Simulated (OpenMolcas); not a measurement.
# SiH3 (SMILES [SiH3]), step by step

We compute a single-point energy (UHF/3-21G), then a single-point energy (CASSCF(3,3)/3-21G), then the energy (CASPT2(3,3)/3-21G), then the energy (SC-NEVPT2(3,3)/3-21G), then a single-point energy (MRCI(3,3)/3-21G) of SiH3. 

Program for the calculation: OpenMolcas 26.06.

2 further runs of the same task are left out: 2 set aside as unsound or not needed.

**Experimental background.**

The silyl radical is a pyramid of $C_{3v}$ symmetry with three Si–H bonds and an unpaired electron in a silicon orbital of mixed 3s and 3p character; the values below are compiled ones from reference works. The 3p part of that orbital appears in ESR of the radical isolated in krypton, where the $^{29}\mathrm{Si}$ anisotropic coupling constant $B$ has a magnitude of $24$ G [5]. The isotropic $^{1}\mathrm{H}$ coupling of the matrix-trapped radical is $8.1$ G [6]. In krypton the radical rotates, and the observed $g_\perp = 2.005$ and $g_\parallel = 2.007$ [5] are motional averages, not the principal values of a fixed molecule.

The pyramid inverts through a planar form, and its umbrella mode $\nu_2$ ($A_1$) lies at $727.9\ \mathrm{cm^{-1}}$ in the gas [4]. This is an anharmonic interval in a double-well potential, so a harmonic frequency computed at the pyramidal minimum should lie above it.

For the energy of the bonds, the enthalpy of formation of the gas at $298$ K is given as $205.4 \pm 13$ kJ/mol [1] and as $200.4 \pm 2.5$ kJ/mol [2], which agree within their uncertainties. The $\mathrm{H_2Si{-}H}$ dissociation energy is listed as $268$ kJ/mol [3], which is low against the usual value of about $290$ kJ/mol and is doubtful as a benchmark. Adding an electron to the half-filled orbital releases $1.406$ eV, the electron affinity [3].

Sources

[1] a printed reference work, on heats of formation of free radicals
[2] a printed reference work, on enthalpies of formation of free radicals
[3] a printed reference work, on structure and properties of AH3 type molecules
[4] a printed reference work, on vibrational frequencies of pyramidal XH3 molecules
[5] a printed reference work, on ESR of matrix-isolated Group IV hydride radicals
[6] a printed reference work, on EPR hyperfine couplings of small inorganic radicals

This is context; the session makes no direct comparison.

## 1. The structure to begin with

The species is SiH3 (4 atoms), meant as a doublet with charge 0. As SMILES, `[SiH3]`. The Si1–H3 distance was set to 2.897 Å, away from the relaxed value. At this shape a bond of the SMILES string is far longer than usual.

Bond lengths: Si1–H2 1.449 Å, Si1–H4 1.448 Å. Angles: H2–Si1–H4 115.4°.

## 2. A single-point energy at UHF/3-21G (run 1)

Contents of step1.inp:

```
>>> EXPORT MOLCAS_PRINT=2
&GATEWAY
BasLib=$CurrDir
Coord
4
bohr
Si     1.14909899     2.57717258    -0.51697049
H      1.86823427     3.86347136     1.78987489
H     -0.36842101    -2.64862124     0.08199522
H     -0.37264076     4.04664252    -2.25334534
Basis=3-21G
Group=NoSym
&SEWARD
&SCF
UHF
Spin=2
Scramble=0.25
PrOrbitals=1 1
```

The basis set 3-21G is read from a file made from the Basis Set Exchange's data (not shown).

Launch:

```console
$ export MOLCAS_MEM=1860
$ pymolcas step1.inp > step1.log
```

The log of the run, cut to the lines that bear on the results:

```text
--- Start Module: gateway ---
[...]
--- Stop Module: gateway /rc=_RC_ALL_IS_WELL_ ---
--- Start Module: seward ---
[...]
      Basis functions           19
--- Stop Module: seward /rc=_RC_ALL_IS_WELL_ ---
--- Start Module: scf ---
[...]
       Convergence after  18 Iterations
[...]
::    Total SCF energy                               -288.9768667181
[...]
      Total spin, S                                     0.7554149170
[...]
      Total electronic charge=   17.000000
      Total            charge=   -0.000000
[...]
      Dipole Moment (debye):
      Origin of the operator (angstrom)=    0.5682    1.3213   -0.2535
                   X= -2.1825E-01               Y=  8.4520E-01               Z=  1.5896E-01           Total=  8.8728E-01
      Quadrupole Moment (debye*angstrom):
[...]
--- Stop Module: scf /rc=_RC_ALL_IS_WELL_ ---
[...]
```

Wall time 1.8 s (1 thread of Arm Neoverse V1, shared host); peak memory 0.37 GiB.

## 3. A single-point energy at CASSCF(3,3)/3-21G (run 2)

Contents of step2.input:

```
* H3Si CASSCF
&GATEWAY
BasLib = $CurrDir
Coord
4
bohr
Si     1.14909899     2.57717258    -0.51697049
H      1.86823427     3.86347136     1.78987489
H     -0.36842101    -2.64862124     0.08199522
H     -0.37264076     4.04664252    -2.25334534
Basis = 3-21G
Group = NoSym
&SEWARD
&RASSCF
FileOrb = $CurrDir/step1.UnaOrb
Spin = 2
Nactel = 3 0 0
Inactive = 7
Ras2 = 3
OrbListing = Nothing
```

The basis set 3-21G is read from a file made from the Basis Set Exchange's data (not shown).

Launch:

```console
$ export MOLCAS_MEM=1860
$ pymolcas step2.input > step2.log
```

The log of the run, cut to the lines that bear on the results:

```text
--- Start Module: gateway ---
[...]
--- Stop Module: gateway /rc=_RC_ALL_IS_WELL_ ---
--- Start Module: seward ---
[...]
      Basis functions           19
--- Stop Module: seward /rc=_RC_ALL_IS_WELL_ ---
--- Start Module: rasscf ---
[...]
      Number of active orbitals                  3
[...]
      Spin quantum number                      0.5
[...]
      Active orbitals                            3
[...]
      Number of CSFs                             8
[...]
      Number of root(s) required                 1
[...]
      Convergence after  8 iterations
[...]
      printout of CI-coefficients larger than  0.05 for root  1
      energy=    -288.991296
      conf/sym  111     Coeff  Weight
             1  2u0  -0.87715 0.76939
             2  u20   0.07039 0.00495
             3  20u   0.06079 0.00370
             4  udu   0.06976 0.00487
             5  02u  -0.16349 0.02673
             7  u02  -0.18228 0.03323
[...]
      Natural orbitals and occupation numbers for root  1
      sym 1:   1.590905   0.994759   0.414336
      ************************************************************************************************************************
      *                                                    Final results                                                     *
[...]
::    RASSCF root number  1 Total energy:   -288.99129647
[...]
      Total electronic charge=   17.000000
      Total            charge=   -0.000000
[...]
      Dipole Moment (debye):
      Origin of the operator (angstrom)=    0.5682    1.3213   -0.2535
                   X=  9.5835E-02               Y=  2.6505E-01               Z= -4.0994E-02           Total=  2.8481E-01
      Quadrupole Moment (debye*angstrom):
[...]
--- Stop Module: rasscf /rc=_RC_ALL_IS_WELL_ ---
[...]
```

Wall time 1.7 s (1 thread of Arm Neoverse V1, shared host); peak memory 0.37 GiB.

## 4. The energy at CASPT2(3,3)/3-21G (run 3)

Contents of step3.inp:

```
&GATEWAY
  BasLib = $CurrDir
  Coord
  4
  bohr
  Si     1.14909899     2.57717258    -0.51697049
  H      1.86823427     3.86347136     1.78987489
  H     -0.36842101    -2.64862124     0.08199522
  H     -0.37264076     4.04664252    -2.25334534
  Basis = 3-21G
  Group = NoSym

&SEWARD

&RASSCF
  FileOrb = $CurrDir/step2.RasOrb
  Spin = 2
  Nactel = 3 0 0
  Inactive = 7
  Ras2 = 3
  OrbListing = Nothing

&CASPT2
  Imaginary = 0.1
  Frozen = 5
```

The basis set 3-21G is read from a file made from the Basis Set Exchange's data (not shown).

Launch:

```console
$ export MOLCAS_MEM=1860
$ pymolcas step3.inp > step3.log
```

The log of the run, cut to the lines that bear on the results:

```text
--- Start Module: gateway ---
[...]
--- Stop Module: gateway /rc=_RC_ALL_IS_WELL_ ---
[...]
      Basis functions           19
[...]
--- Start Module: rasscf ---
[...]
      Number of active orbitals                  3
[...]
      Spin quantum number                      0.5
[...]
      Active orbitals                            3
[...]
      Number of CSFs                             8
[...]
      Number of root(s) required                 1
[...]
      Convergence after  4 iterations
[...]
      printout of CI-coefficients larger than  0.05 for root  1
      energy=    -288.991296
      conf/sym  111     Coeff  Weight
             1  2u0  -0.87715 0.76939
             2  u20   0.07039 0.00495
             3  20u   0.06079 0.00370
             4  udu   0.06975 0.00487
             5  02u  -0.16349 0.02673
             7  u02  -0.18229 0.03323
[...]
      Natural orbitals and occupation numbers for root  1
      sym 1:   1.590908   0.994759   0.414333
      ************************************************************************************************************************
      *                                                    Final results                                                     *
[...]
::    RASSCF root number  1 Total energy:   -288.99129647
[...]
      Total electronic charge=   17.000000
      Total            charge=   -0.000000
[...]
      Dipole Moment (debye):
      Origin of the operator (angstrom)=    0.5682    1.3213   -0.2535
                   X=  9.5826E-02               Y=  2.6506E-01               Z= -4.0989E-02           Total=  2.8481E-01
      Quadrupole Moment (debye*angstrom):
[...]
--- Stop Module: rasscf /rc=_RC_ALL_IS_WELL_ ---
--- Start Module: caspt2 ---
[...]
 ###    WARNING: User changed nr of frozen orbitals.                         ###
 ###############################################################################
[...]
      E2 (Variational):          -0.0378873986
      Total energy:            -289.0291838657
[...]
      Reference weight:           0.98056
[...]
::    CASPT2 Root  1     Total energy:   -289.02918387
[...]
--- Stop Module: caspt2 /rc=_RC_ALL_IS_WELL_ ---
[...]
```

It took 1.7 s on 1 thread of Arm Neoverse V1, shared host; peak memory 0.37 GiB.

## 5. A single-point energy at SC-NEVPT2(3,3)/3-21G (run 4)

Contents of step4.inp:

```
* H3Si NEVPT2
>>> EXPORT MOLCAS_PRINT=2
&GATEWAY
BasLib=$CurrDir
Coord
4
bohr
Si     1.14909899     2.57717258    -0.51697049
H      1.86823427     3.86347136     1.78987489
H     -0.36842101    -2.64862124     0.08199522
H     -0.37264076     4.04664252    -2.25334534
Basis=3-21G
Group=NoSym
&SEWARD
&RASSCF
FileOrb=$CurrDir/step2.RasOrb
Spin=2
Nactel=3 0 0
Inactive=7
Ras2=3
OrbListing=Nothing
&CASPT2
SC-NEVPT2
Frozen=5
```

The basis set 3-21G is read from a file made from the Basis Set Exchange's data (not shown).

Launch:

```console
$ export MOLCAS_MEM=1860
$ pymolcas step4.inp > step4.log
```

The log of the run, cut to the lines that bear on the results:

```text
--- Start Module: gateway ---
[...]
--- Stop Module: gateway /rc=_RC_ALL_IS_WELL_ ---
[...]
      Basis functions           19
[...]
--- Start Module: rasscf ---
[...]
      Number of active orbitals                  3
[...]
      Spin quantum number                      0.5
[...]
      Active orbitals                            3
[...]
      Number of CSFs                             8
[...]
      Number of root(s) required                 1
[...]
      Convergence after  4 iterations
[...]
      printout of CI-coefficients larger than  0.05 for root  1
      energy=    -288.991296
      conf/sym  111     Coeff  Weight
             1  2u0  -0.87715 0.76939
             2  u20   0.07039 0.00495
             3  20u   0.06079 0.00370
             4  udu   0.06975 0.00487
             5  02u  -0.16349 0.02673
             7  u02  -0.18229 0.03323
[...]
      Natural orbitals and occupation numbers for root  1
      sym 1:   1.590908   0.994759   0.414333
      ************************************************************************************************************************
      *                                                    Final results                                                     *
[...]
::    RASSCF root number  1 Total energy:   -288.99129647
[...]
      Total electronic charge=   17.000000
      Total            charge=   -0.000000
[...]
      Dipole Moment (debye):
      Origin of the operator (angstrom)=    0.5682    1.3213   -0.2535
                   X=  9.5826E-02               Y=  2.6506E-01               Z= -4.0989E-02           Total=  2.8481E-01
      Quadrupole Moment (debye*angstrom):
[...]
--- Stop Module: rasscf /rc=_RC_ALL_IS_WELL_ ---
--- Start Module: caspt2 ---
[...]
 ###    WARNING: User changed nr of frozen orbitals.                         ###
 ###############################################################################
[...]
      E2 (Variational):          -0.0373896855
[...]
      E2 (Variational):          -0.0373558315
      Total energy:            -289.0286522986
[...]
      Reference weight:           0.98095
[...]
::    SC-NEVPT2 Root  1     Total energy:   -289.02865230
[...]
--- Stop Module: caspt2 /rc=_RC_ALL_IS_WELL_ ---
[...]
```

Run time: 1.7 s. Hardware: 1 thread of Arm Neoverse V1, shared host; peak memory 0.37 GiB.

## 6. A single-point energy at MRCI(3,3)/3-21G (run 5)

Contents of step5.input:

```
&GATEWAY
  BASLIB=$CurrDir
  COORD
  4
  bohr
  Si     1.14909899     2.57717258    -0.51697049
  H      1.86823427     3.86347136     1.78987489
  H     -0.36842101    -2.64862124     0.08199522
  H     -0.37264076     4.04664252    -2.25334534
  BASIS=3-21G
  GROUP=NoSym

&SEWARD

&RASSCF
  FILEORB=$CurrDir/step2.RasOrb
  SPIN=2
  NACTEL=3 0 0
  INACTIVE=7
  RAS2=3
  ORBLISTING=Nothing

&MOTRA
  LUMORB
  FROZEN=5

&GUGA
  ELECTRONS=7
  SPIN=2
  INACTIVE=2
  ACTIVE=3
  CIALL=1

&MRCI
  SDCI
```

The basis set 3-21G is read from a file made from the Basis Set Exchange's data (not shown).

Launch:

```console
$ export MOLCAS_MEM=1860
$ pymolcas step5.input > step5.log
```

The log of the run, cut to the lines that bear on the results:

```text
--- Start Module: gateway ---
[...]
--- Stop Module: gateway /rc=_RC_ALL_IS_WELL_ ---
[...]
      Basis functions           19
[...]
      Number of active orbitals                  3
[...]
      Spin quantum number                      0.5
[...]
      Active orbitals                            3
[...]
      Number of CSFs                             8
[...]
      Number of root(s) required                 1
[...]
      Convergence after  4 iterations
[...]
      printout of CI-coefficients larger than  0.05 for root  1
      energy=    -288.991296
      conf/sym  111     Coeff  Weight
             1  2u0  -0.87715 0.76939
             2  u20   0.07039 0.00495
             3  20u   0.06079 0.00370
             4  udu   0.06975 0.00487
             5  02u  -0.16349 0.02673
             7  u02  -0.18229 0.03323
[...]
      Natural orbitals and occupation numbers for root  1
      sym 1:   1.590908   0.994759   0.414333
      ************************************************************************************************************************
      *                                                    Final results                                                     *
[...]
::    RASSCF root number  1 Total energy:   -288.99129647
[...]
      Dipole Moment (debye):
      Origin of the operator (angstrom)=    0.5682    1.3213   -0.2535
                   X=  9.5826E-02               Y=  2.6506E-01               Z= -4.0989E-02           Total=  2.8481E-01
      Quadrupole Moment (debye*angstrom):
[...]
      *** WARNING: Default frozen orbitals is overwritten by user input.
      *** Default values:   2
[...]
--- Start Module: guga ---
[...]
--- Stop Module: guga /rc=_RC_ALL_IS_WELL_ ---
--- Start Module: mrci ---
[...]
       (But an ACPF correction will be computed)
       USE THE DEFAULT ACPF G-VALUE GFAC=  0.28571428571428570
[...]
                      CI ENERGY:  -289.04335129
[...]
                ACPF CORRECTION:    -0.00151839
[...]
      Total electronic charge=   17.000000
      Total            charge=    0.000000
[...]
     ACPF CORRECTION:     -0.00151839
[...]
  CI State   1     Total energy:   -289.04335129     QDav:     -0.00215084     QACPF:     -0.00151839
[...]
--- Stop Module: mrci /rc=_RC_ALL_IS_WELL_ ---
[...]
```

Run time: 1.8 s. Hardware: 1 thread of Arm Neoverse V1, shared host; peak memory 0.37 GiB.

## 7. What came out

| quantity | value |
| --- | --- |
| run 1, UHF/3-21G: total energy | -288.97687 Eh |
| run 1, UHF/3-21G: dipole moment | 0.89 D |
| run 1, UHF/3-21G: HOMO energy (highest over α and β) | -8.80 eV |
| run 1, UHF/3-21G: LUMO energy (lowest over α and β) | 0.80 eV |
| run 1, UHF/3-21G: ⟨S²⟩ | 1.326 |
| run 2, CASSCF(3,3)/3-21G: total energy | -288.99130 Eh |
| run 2, CASSCF(3,3)/3-21G: dipole moment (CASSCF density) | 0.28 D |
| run 3, CASPT2(3,3)/3-21G: total energy | -289.02918 Eh |
| run 3, CASPT2(3,3)/3-21G: dipole moment (CASSCF density) | 0.28 D |
| run 4, SC-NEVPT2(3,3)/3-21G: total energy | -289.02865 Eh |
| run 4, SC-NEVPT2(3,3)/3-21G: dipole moment (CASSCF density) | 0.28 D |
| run 5, MRCI(3,3)/3-21G: total energy | -289.04335 Eh |
| run 5, MRCI(3,3)/3-21G: dipole moment (CASSCF density) | 0.28 D |

What this shows: ⟨S²⟩ (run 1, UHF/3-21G) is 1.33 where a pure doublet has 0.75: the reference is spin-contaminated. The run (run 1, UHF/3-21G) may have ended on a state above the lowest. Mulliken charges (run 1, UHF/3-21G) run from -0.20 on H2 to +0.40 on Si1; they depend strongly on the basis. Mulliken charges (run 2, CASSCF(3,3)/3-21G) run from -0.16 on H4 to +0.33 on Si1. Mulliken charges (run 4, SC-NEVPT2(3,3)/3-21G) of the CASSCF density run from -0.16 on H4 to +0.33 on Si1; they depend strongly on the basis. Mulliken charges (run 5, MRCI(3,3)/3-21G) of the CASSCF density run from -0.16 on H4 to +0.33 on Si1.
